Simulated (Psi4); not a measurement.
# GeH4 (SMILES [H][Ge]([H])([H])[H]), run twice

Wanted: the energy in a field of GeH4, DLPNO-MP2/cc-pVTZ (density fitting, density fitting for correlation, dipole perturbation λ (added as +λ·μ, a field of −λ) (0.005, 0, 0) a.u., pno convergence normal).

Program for the calculation: Psi4 1.11.

2 further runs of the same task are left out: 1 that didn't finish, 1 set aside as unsound or not needed.

**Experimental background.**

All the values below are taken from reference works and serve as general checks on a calculation rather than fine tests.

The Ge-H bond length of the tetrahedral molecule is given as 1.5251 Å, from infrared and Raman spectroscopy [2], and as 1.527 Å [1]. The two differ by about 0.002 Å, so either can serve as the reference for a computed geometry.

The fundamentals from vibrational spectroscopy are ν1 (a1) at 2106 cm⁻¹, ν2 (e) at 930.9 cm⁻¹, ν3 (t2) at 2113.6 cm⁻¹ and ν4 (t2) at 819.3 cm⁻¹ [3]. The antisymmetric stretch is also listed at 2114 cm⁻¹ [1]. In these older values the two stretches lie about 8 cm⁻¹ apart; later high-resolution work puts them closer still, within roughly 1 cm⁻¹, so their order is a poor test of a harmonic calculation. Against a static calculation, zero-point motion lengthens the bond by roughly 0.01 Å, and anharmonicity lowers the stretching fundamentals by roughly 80 cm⁻¹ from their harmonic values.

Soft X-ray absorption shows Ge 3p excitation lines at 124.7 and 129.7 eV [4]. These compare with energies of core-excited states, not with ground-state orbital energies.

The ⁷³Ge NMR shift is −283.7 ppm relative to Me4Ge [5], probably measured in the liquid or in solution rather than in the gas, so it is only a rough guide for the free molecule; a computed counterpart needs the shielding of both molecules at the same level of theory.

Two energies call for caution. The proton affinity, for formation of GeH5⁺, is 166.2 kcal/mol from work of 1980 [6]; it is tied to the scale of its time, and the later scale is higher. The first ionisation potential is listed as 11.33 eV [6], an old onset value well above the adiabatic threshold of about 10.5 eV from later photoionisation work, and it is not a sound reference for an adiabatic calculation.

Sources

[1] a printed reference work, on XH stretching frequencies of simple hydrides
[2] a printed reference work, on gas-phase molecular structures, bond lengths and angles
[3] a printed reference work, on vibrational frequencies of small polyatomic molecules
[4] a printed reference work, on synchrotron absorption and photoionization spectroscopy of molecules
[5] a printed reference work, on NMR chemical shifts of germanium, tin and lead
[6] a printed reference work, on gas-phase ion energetics and ionization potentials

The runs below aren't set against these values.

**1. Starting point**

GeH4: 5 atoms, total charge 0, spin state singlet. As SMILES, `[H][Ge]([H])([H])[H]`. The shape comes from GFN2-xTB, which is rough for such elements, and wasn't checked as a minimum.

Bond lengths: Ge1–H2 1.482 Å, Ge1–H3 1.483 Å, Ge1–H4 1.482 Å, Ge1–H5 1.483 Å. Angles: H2–Ge1–H3 109.4°, H2–Ge1–H4 109.5°, H2–Ge1–H5 109.5°, H3–Ge1–H4 109.6°, H3–Ge1–H5 109.5°, H4–Ge1–H5 109.4°.

**2. First attempt**

run.py reads:

```python
import psi4

psi4.set_memory(1600000000)
psi4.set_num_threads(1)
psi4.set_output_file('run.log', False)

geom = psi4.geometry("""
Ge     0.000120     0.000440    -0.000220
H      1.474900     0.010030    -0.503500
H      1.394900     0.010030    -0.503500
H     -0.707610     1.213950    -0.473620
H     -0.698890    -1.206270    -0.504580
units angstrom
symmetry c1
no_reorient
no_com
""")

psi4.set_options({
    'scf_type': 'df',
    'freeze_core': True,
    'pno_convergence': 'normal',
    'perturb_h': True,
    'perturb_with': 'dipole',
    'perturb_dipole': [0.005, 0.0, 0.0],
})

result = psi4.energy('dlpno-mp2/cc-pVTZ', molecule=geom)
print('E =', round(result, 9))
```

The run is started by

```console
$ python run.py
```

run.log:

```text
-----------------------------------------------------------------------
                               Psi4 1.11 release

    h
    h
    h

    -----------------------------------------------------------------------

    Memory:     1.5 GiB
    Threads:    1
                ecpint, einsums, f̶o̶r̶t̶e̶, gauxc, gcp, g̶d̶m̶a̶, geometric, g̶p̶u̶_̶d̶f̶c̶c̶,
                i̶n̶t̶e̶g̶r̶a̶t̶o̶r̶x̶x̶, i̶p̶i̶, libefp, m̶d̶i̶, m̶p̶2̶d̶, m̶r̶c̶c̶, ooo,
                o̶p̶e̶n̶f̶e̶r̶m̶i̶o̶n̶p̶s̶i̶4̶, pcmsolver, p̶s̶i̶4̶f̶o̶c̶k̶c̶i̶, p̶s̶i̶x̶a̶s̶,
                p̶y̶e̶i̶n̶s̶u̶m̶s̶, r̶e̶s̶p̶, s̶i̶m̶i̶n̶t̶, s̶n̶s̶m̶p̶2̶,
                v̶2̶r̶d̶m̶_̶c̶a̶s̶s̶c̶f̶
```

The script printed:

```text
Traceback (most recent call last):
  File "run.py", line 7, in <module>
    geom = psi4.geometry("""
qcelemental.exceptions.ValidationError: Following atoms are too close: [(1, np.int64(2), np.float64(0.08000000000000007))]
```

It took 1.1 s on 1 thread of AMD EPYC 7B13 (Zen 3), shared host; peak memory 0.13 GiB.

**3. Reading the log**

The program refused the input.

The log says `qcelemental.exceptions.ValidationError: Following atoms are too close: [(1, np.int64(2), np.float64(0.08000000000000007))]`. What is wrong: two atoms lie on top of or far too near each other. As the program read them, the closest atoms are 0.08 Å apart, against 1.48 Å in the sound input.

**4. The mended input**

geh4.py reads:

```python
import psi4

psi4.set_memory('1600 MB')
psi4.set_num_threads(1)
psi4.core.set_output_file('geh4.out', False)

molecule = psi4.geometry("""
0 1
Ge     0.00022677     0.00083148    -0.00041574
H      0.02169406    -0.03429853     2.80042294
H      2.63597897     0.01895395    -0.95147710
H     -1.33718910     2.29403303    -0.89501209
H     -1.32071069    -2.27951993    -0.95351801
units au
symmetry c1
no_reorient
no_com
""")

psi4.set_options({
    'scf_type': 'df',
    'freeze_core': True,
    'pno_convergence': 'normal',
    'perturb_h': True,
    'perturb_with': 'dipole',
    'perturb_dipole': [0.005, 0.0, 0.0],
})

energy_value = psi4.energy("dlpno-mp2/cc-pVTZ", molecule=molecule)
print('E =', round(energy_value, 9))
```

The run is started by

```console
$ python geh4.py
```

geh4.out:

```text
[...]
  Running in c1 symmetry.
[...]
  Nuclear repulsion =   46.996985977699794
[...]
  Multiplicity = 1
[...]
  Nalpha       = 18
  Nbeta        = 18
[...]
    Number of basis functions: 99
[...]
   @DF-RHF iter   1: -2076.57652165591389   -2.74618e+00   2.08445e-02 ADIIS/DIIS
[...]
    Orbital Energies [Eh]
    ---------------------
    Doubly Occupied:
       1A   -405.212326     2A    -52.122532     3A    -46.209439
       4A    -46.209365     5A    -46.209340     6A     -7.169092
       7A     -5.144525     8A     -5.144298     9A     -5.144215
      10A     -1.620373    11A     -1.619965    12A     -1.619802
      13A     -1.615764    14A     -1.615749    15A     -0.749848
      16A     -0.482365    17A     -0.478103    18A     -0.476346
[...]
  @DF-RHF Final Energy: -2077.71449233761814
   => Energetics <=
    Nuclear Repulsion Energy =             46.9969859776997936
    One-Electron Energy =               -2991.7360608142548699
    Two-Electron Energy =                 867.0245824989370931
    Total Energy =                      -2077.7144923376181396
[...]
 Multipole Moments:
 ------------------------------------------------------------------------------------
     Multipole            Electronic (a.u.)      Nuclear  (a.u.)        Total (a.u.)
 ------------------------------------------------------------------------------------
 L = 1.  Multiply by 2.5417464519 to convert [e a0] to [Debye]
 Dipole X            :         -0.1514599            0.0070299           -0.1444300
 Dipole Y            :         -0.0246985            0.0257759            0.0010773
 Dipole Z            :          0.0126665           -0.0128879           -0.0002214
 Magnitude           :                                                    0.1444342
[...]
  @LMP2 iter   3:  -0.225996648391 -5.666e-07  5.561e-07
[...]
```

The script printed:

```text
E = -2077.940516517
```

It took 6.3 s on 1 thread of AMD EPYC 7B13 (Zen 3), shared host; peak memory 0.6 GiB.

**5. What came out**

Level: DLPNO-MP2/cc-pVTZ (density fitting, density fitting for correlation, dipole perturbation λ (added as +λ·μ, a field of −λ) (0.005, 0, 0) a.u., pno convergence normal).

```
                                   quantity           value
                               total energy  -2077.94052 Eh
      HOMO–LUMO gap (Hartree–Fock orbitals)        16.82 eV
correlation energy (9 core orbitals frozen)      -226.0 mEh
```
